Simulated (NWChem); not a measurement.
**B3LYP/6-31G(d) (spherical functions) run of LiCl (SMILES [Li][Cl])**

Aim: the energy change on altering one bond length of LiCl at B3LYP/6-31G* (spherical functions), from 2 runs. 

Program for the calculation: NWChem 7.3.0.

7 further runs of the same task are left out: 3 that didn't finish, 4 set aside as unsound or not needed. Runs told in other sessions of the task aren't counted.

**Experimental background.**

The values below are compiled in reference works and serve as a general check on a calculation, not as a fine test. They refer to the isolated molecule, not to the rock-salt crystal or to the dimer that is also present in the vapour.

The structure of the X ¹Σ⁺ ground state is known from molecular spectroscopy, with an equilibrium bond length r_e of 2.021 Å and a rotational constant B_e of 0.7065 cm⁻¹ [1]. A second compilation gives the equilibrium distance as 2.02 Å [6]. The rotational constant depends on the isotopic masses, and together with r_e it fits ⁷Li³⁵Cl.

The harmonic wavenumber ω_e of the same state is 643.3 cm⁻¹ [1]. A gas-phase Li–Cl stretch compiled from vibrational spectroscopy is put at 643 cm⁻¹ [8], which is the same number after rounding.

The electric dipole moment is listed as 7.09 D [6], 7.13 D [7] and 23.80 × 10⁻³⁰ C m [2], the last being equivalent to about 7.1 D. The two values in debye differ by 0.04 D.

For the bond energy, the compiled values are 469 kJ/mol, described as D_e for dissociation to neutral atoms [2], 464 kJ/mol [3] and 112 kcal/mol [4]. The two values in kJ/mol differ by 5 kJ/mol, and the third, once converted, lies close to the higher of them.

The first ionisation energy of the monomer is 9.57 eV [5].

One value is doubtful as labelled: a stretch of 641 cm⁻¹, described as the fundamental [2]. Anharmonicity places the fundamental of LiCl roughly 9 cm⁻¹ below ω_e, whereas this value is only about 2 cm⁻¹ below, so it is probably a harmonic constant.

Sources

[1] a printed reference work, on spectroscopic constants of diatomic molecules
[2] a printed reference work, on ionic bonding in gas-phase alkali halide molecules
[3] a printed reference work, on melting points, boiling points and bond dissociation energies
[4] a printed reference work, on polar covalence and bond energies of gaseous halides
[5] a printed reference work, on gas-phase ionization energies and ion thermochemistry of chlorine compounds
[6] a printed reference work, on thermodynamic properties and molecular dipole moments tables
[7] a printed reference work, on bond lengths and dipole moments of small molecules
[8] a printed reference work, on vibrational frequencies versus valence and coordination number

The runs below aren't set against these values.

### Step 1. The system as given

LiCl has 2 atoms, charge 0, and is taken as a singlet. SMILES: `[Li][Cl]`. Geometry: relaxed at PBE0-D4/def2-TZVP.

Bond lengths: Li1–Cl2 2.014 Å.

### Step 2. Energy and forces at B3LYP/6-31G(d) (spherical functions)

File work.nw:

```
start work
memory stack 880 mb heap 220 mb global 1100 mb

geometry noautosym nocenter noautoz
 Li       0.857060      -0.306110       0.430800
 Cl      -0.857060       0.306110      -0.430800
end

basis spherical bse
 * library 6-31G*
end

dft
 xc b3lyp
 mult 1
 grid xfine
 convergence energy 1e-08
 iterations 100
 mulliken
 print medium
end

task dft gradient
```

Run with:

```sh
$ nwchem work.nw > work.out
```

What it wrote:

```text
[...]
          Wavefunction type:  closed shell.
          No. of atoms     :     2
          No. of electrons :    20
[...]
          Charge           :     0
          Spin multiplicity:     1
[...]
          AO basis - number of functions:    32
[...]
              XC Information
              --------------
                         B3LYP Method XC Potential
                     Hartree-Fock (Exact) Exchange  0.200
                        Slater Exchange Functional  0.800 local
                    Becke 1988 Exchange Functional  0.720 non-local
              Lee-Yang-Parr Correlation Functional  0.810
                  VWN I RPA Correlation Functional  0.190 local
[...]
 d= 0,ls=0.0,diis     1   -467.7640626950 -4.81D+02  2.95D-02  1.82D-01     0.6
[...]
 d= 0,ls=0.0,diis     7   -467.7926292369 -1.67D-09  5.72D-07  1.62D-10     2.9
         Total DFT energy =     -467.792629236878
      One electron energy =     -673.733764739722
           Coulomb energy =      222.768152559619
    Exchange-Corr. energy =      -30.228591294618
 Nuclear repulsion energy =       13.401574237842
[...]
      Total Density - Mulliken Population Analysis
     ---------------------------------------------
    Atom       Charge   Shell Charges
 -----------   ------   -------------------------------------------------------
    1 Li   3     2.61   2.00  0.19  0.37 -0.02 -0.00  0.08
    2 Cl  17    17.39   2.00  2.00  5.97  1.39  3.62  0.54  1.87  0.00
[...]
  wavefunction    = closed shell
                         DFT ENERGY GRADIENTS
    atom               coordinates                        gradient
                 x          y          z           x          y          z
   1 Li      1.619609  -0.578464   0.814094   -0.006325   0.002259  -0.003179
   2 Cl     -1.619609   0.578464  -0.814094    0.006325  -0.002259   0.003179
[...]
```

Run time: 4.5 s. Hardware: 1 thread of Intel Xeon Platinum 8259CL at 2.50GHz (Skylake/Cascade Lake), shared host; peak memory 0.11 GiB.

### Step 3. The distorted shape: a single-point energy at B3LYP/6-31G(d) (spherical functions)

File run.py:

```python
from ase import Atoms
from ase.calculators.nwchem import NWChem

atoms = Atoms('LiCl', positions=[
    [2.228328, -0.795876, 1.120066],
    [-0.857060, 0.306110, -0.430800],
])

calc = NWChem(
    label='clli',
    theory='dft',
    memory='2200 mb',
    basis='6-31G*',
    basispar='spherical bse',
    dft={'xc': 'b3lyp', 'mult': '1', 'grid': 'xfine', 'convergence': 'energy 1e-08', 'iterations': '100', 'mulliken': None},
    task='energy',
)
atoms.calc = calc

print(f"energy = {atoms.get_potential_energy():.6f} eV")
print("dipole (e A):", atoms.get_dipole_moment().round(4))
```

Run with:

```sh
$ export ASE_NWCHEM_COMMAND="nwchem PREFIX.nwi > PREFIX.nwo"
$ python run.py
```

What it wrote:

```text
energy = -12726.939856 eV
dipole (e A): [ 2.3466 -0.8381  1.1795]
```

The calculator wrote clli.nwi:

```
title "clli"

permanent_dir clli

scratch_dir clli

start clli

geometry units angstrom nocenter noautosym noautoz
  Li 2.2283279999999999e+00 -7.9587600000000003e-01 1.1200660000000000e+00
  Cl -8.5706000000000004e-01 3.0610999999999999e-01 -4.3080000000000002e-01
end

memory 2200 mb

basis spherical bse noprint
   * library 6-31G*
end

dft
  xc b3lyp
  mult 1
  grid xfine
  convergence energy 1e-08
  iterations 100
  mulliken
end

task dft energy
```

clli.nwo, shortened:

```text
[...]
      One electron energy =     -662.571326578806
[... 1 line left out ...]
    Exchange-Corr. energy =      -30.152489436610
[... 6 lines left out ...]
                       DFT Final Molecular Orbital Analysis
[... 228 lines left out ...]
     ---------------------------------------------
      Total Density - Mulliken Population Analysis
     ---------------------------------------------
    Atom       Charge   Shell Charges
 -----------   ------   -------------------------------------------------------
    1 Li   3     2.32   2.00  0.12  0.07  0.09  0.04  0.00
    2 Cl  17    17.68   2.00  2.00  5.97  1.38  3.52  0.62  2.19  0.00
[...]
```

Run time: 28 s. Hardware: 1 thread of Intel Xeon Platinum 8259CL at 2.50GHz (Skylake/Cascade Lake), shared host; peak memory 0.11 GiB.

### Step 4. Results

At B3LYP/6-31G* (spherical functions):

```
                                                           quantity          value
                                          first shape: total energy  -467.79263 Eh
                                         first shape: dipole moment         6.89 D
                                           first shape: HOMO energy       -6.82 eV
                                           first shape: LUMO energy       -1.62 eV
                                         first shape: HOMO–LUMO gap        5.20 eV
                              first shape: largest force on an atom     0.382 eV/Å
                                      distorted shape: total energy  -467.70642 Eh
                                     distorted shape: dipole moment        13.24 D
                                       distorted shape: HOMO energy       -4.94 eV
                                       distorted shape: LUMO energy       -3.21 eV
                                     distorted shape: HOMO–LUMO gap        1.73 eV
energy change with the Li1–Cl2 bond stretched from 2.014 to 3.625 Å       2.346 eV
```

With the Li1–Cl2 bond stretched from 2.014 to 3.625 Å the energy rises by 2.35 eV (54 kcal/mol). The first shape isn't relaxed at this level, so the change isn't measured from a minimum. The largest force (first shape) is 0.38 eV/Å: the shape isn't a stationary point for this species at this level.
